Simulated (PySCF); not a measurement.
**SiCl2 (SMILES Cl[Si]Cl) at r2SCAN/STO-3G**

Aim: the energy change on altering one bond length of SiCl2 at r2SCAN/STO-3G, from 2 runs. 

The results are computed with PySCF 2.14.0.

8 further runs of the same task are left out: 1 that didn't finish, 7 set aside as unsound or not needed.

**Experimental background.**

Dichlorosilylene is a bent triatomic molecule with a singlet ground state, ¹A₁. The properties below are for the gas and are quoted from reference works.

Spectroscopy gives a ground-state Si–Cl bond length r₀ of 2.068 Å and a Cl–Si–Cl angle of 101.5° [4]. The r₀ length includes zero-point motion and should exceed the equilibrium length of a static calculation by a few thousandths of an ångström. The symmetric stretch ν₁ lies at 521.6 cm⁻¹ and the bend ν₂ at 200.6 cm⁻¹ [4].

The origin T₀₀ of the transition from the ground state to the excited ¹B₁ state is at 30013.5 cm⁻¹ [4], about 3.7 eV. In the excited state the bond shortens to 2.032 Å and the angle opens to 123.4° [4]. Because the angle changes by 21.9°, a vertical excitation energy calculated at the ground-state geometry lies above T₀₀; the closer counterpart is the energy difference between the two relaxed states, corrected for their zero-point energies. Laser-induced fluorescence detects the molecule in silicon chloride or chlorine plasmas with excitation at 320 nm [5]. That photon energy is about 0.15 eV above the origin, so the wavelength does not mark the origin itself.

For the standard enthalpy of formation of the gas, one compilation lists −171 ± 3 kJ/mol from mass spectrometry, −167 kJ/mol from tensimetric work and −163 ± 2 kJ/mol from flow, static and equilibrium measurements [1]. Other compiled values are −169 ± 3 kJ/mol at 298 K [3] and −165.64 kJ/mol [2]. These values span 8 kJ/mol, and the stated error ranges of the two extremes do not overlap. They can expose a gross error in a calculated enthalpy but are not a fine test.

Sources

[1] a printed reference work, on structures and heats of formation of silylenes
[2] a printed reference work, on thermochemical and exergy tables of inorganic chemicals
[3] a printed reference work, on enthalpies of formation of free radicals
[4] a printed reference work, on spectroscopy of triatomic heavy carbene analogs
[5] a printed reference work, on laser-induced fluorescence detection of plasma species

The runs below aren't set against these values.

**1. The structure to begin with**

SiCl2 has 3 atoms, charge 0, and is taken as a singlet. SMILES: `Cl[Si]Cl`. Geometry: relaxed at GFN2-xTB.

Bond lengths: Si1–Cl2 2.052 Å, Si1–Cl3 2.052 Å. Angles: Cl2–Si1–Cl3 101.1°.

**2. A single-point energy at r2SCAN/STO-3G**

calc.py

```python
from pyscf import gto, dft

mol = gto.M(
    atom='''
Si     0.009713    -0.013134    -1.642815
Cl     2.988848    -0.035791     0.839190
Cl    -2.998561     0.048925     0.803644
''',
    spin=0,
    basis='sto-3g',
    unit='bohr',
    max_memory=1860,
    verbose=4,
)

mf = dft.RKS(mol, xc='r2scan')
mf.conv_tol = 1e-10
mf.grids.level = 5
mf.kernel()
if not mf.converged:
    mf = mf.newton().run(mf.mo_coeff, mf.mo_occ)

etot = mf.e_tot
print('E = %.10f Eh' % etot)
```

The run is started by

```sh
OMP_NUM_THREADS=1 python calc.py
```

What it wrote:

```text
PySCF version 2.14.0

[INPUT] num. atoms = 3
[INPUT] num. electrons = 48
[INPUT] charge = 0
[INPUT] spin (= nelec alpha-beta = 2S) = 0
[INPUT] symmetry False subgroup None
[INPUT] Mole.unit = bohr
[INPUT] Symbol           X                Y                Z      unit          X                Y                Z       unit  Magmom
[INPUT]  1 Si     0.005139898250  -0.006950213488  -0.869340259758 AA    0.009713000000  -0.013134000000  -1.642815000000 Bohr   0.0
[INPUT]  2 Cl     1.581630248504  -0.018939781556   0.444080223632 AA    2.988848000000  -0.035791000000   0.839190000000 Bohr   0.0
[INPUT]  3 Cl    -1.586770146753   0.025889995044   0.425270090493 AA   -2.998561000000   0.048925000000   0.803644000000 Bohr   0.0

nuclear repulsion = 171.011947801706
number of shells = 15
number of NR pGTOs = 81
number of NR cGTOs = 27
basis = sto-3g
ecp = {}

[... 52 lines left out ...]
converged SCF energy = -1196.54416083827
E = -1196.5441608383 Eh
```

It took 6.3 s on 1 thread of Arm Neoverse N1, shared host; peak memory 0.23 GiB.

**3. The distorted shape**

run.py

```python
from pyscf import gto, dft

mol = gto.M(
    atom=[
    ('Si', (-0.783075, -0.000955, -1.526025)),
    ('Cl', (1.581630, -0.018940, 0.444080)),
    ('Cl', (-2.374985, 0.031885, -0.231415)),
],
    max_memory=1860,
    basis='sto-3g',
    verbose=4,
)

calc0 = dft.RKS(mol, xc='r2scan')
calc0.conv_tol = 1e-10
calc0.grids.level = 5
calc0.kernel()
if not calc0.converged:
    calc0 = calc0.newton().run(calc0.mo_coeff, calc0.mo_occ)

energy = calc0.e_tot
print('E = %.10f Eh' % energy)
```

The run is started by

```sh
OMP_NUM_THREADS=1 python run.py
```

What it wrote:

```text
PySCF version 2.14.0

[INPUT] num. atoms = 3
[INPUT] num. electrons = 48
[INPUT] charge = 0
[INPUT] spin (= nelec alpha-beta = 2S) = 0
[INPUT] symmetry False subgroup None
[INPUT] Mole.unit = angstrom
[INPUT] Symbol           X                Y                Z      unit          X                Y                Z       unit  Magmom
[INPUT]  1 Si    -0.783075000000  -0.000955000000  -1.526025000000 AA   -1.479797284994  -0.001804688449  -2.883769309239 Bohr   0.0
[INPUT]  2 Cl     1.581630000000  -0.018940000000   0.444080000000 AA    2.988847530396  -0.035791412799   0.839189577397 Bohr   0.0
[INPUT]  3 Cl    -2.374985000000   0.031885000000  -0.231415000000 AA   -4.488071199950   0.060253917482  -0.437310971116 Bohr   0.0

nuclear repulsion = 140.388992590547
number of shells = 15
number of NR pGTOs = 81
number of NR cGTOs = 27
basis = sto-3g
ecp = {}

[... 66 lines left out ...]
converged SCF energy = -1196.44825725088
E = -1196.4482572509 Eh
```

It took 9 s on 1 thread of Arm Neoverse N1, shared host; peak memory 0.23 GiB.

**4. Results**

Level: r2SCAN/STO-3G.

| quantity | value |
| --- | --- |
| first shape: total energy | -1196.54416 Eh |
| first shape: dipole moment | 2.30 D |
| first shape: HOMO energy | -4.62 eV |
| first shape: LUMO energy | -0.83 eV |
| first shape: HOMO–LUMO gap | 3.80 eV |
| distorted shape: total energy | -1196.44826 Eh |
| distorted shape: dipole moment | 6.11 D |
| distorted shape: HOMO energy | -3.02 eV |
| distorted shape: LUMO energy | -2.17 eV |
| distorted shape: HOMO–LUMO gap | 0.86 eV |
| energy change with the Si1–Cl2 bond stretched from 2.052 to 3.078 Å | 2.610 eV |

In words: With the Si1–Cl2 bond stretched from 2.052 to 3.078 Å the energy rises by 2.61 eV (252 kJ/mol). The first shape isn't relaxed at this level, so the change isn't measured from a minimum. A restricted reference can't describe the breaking bond well at this length. The minimal basis adds a large error of its own.
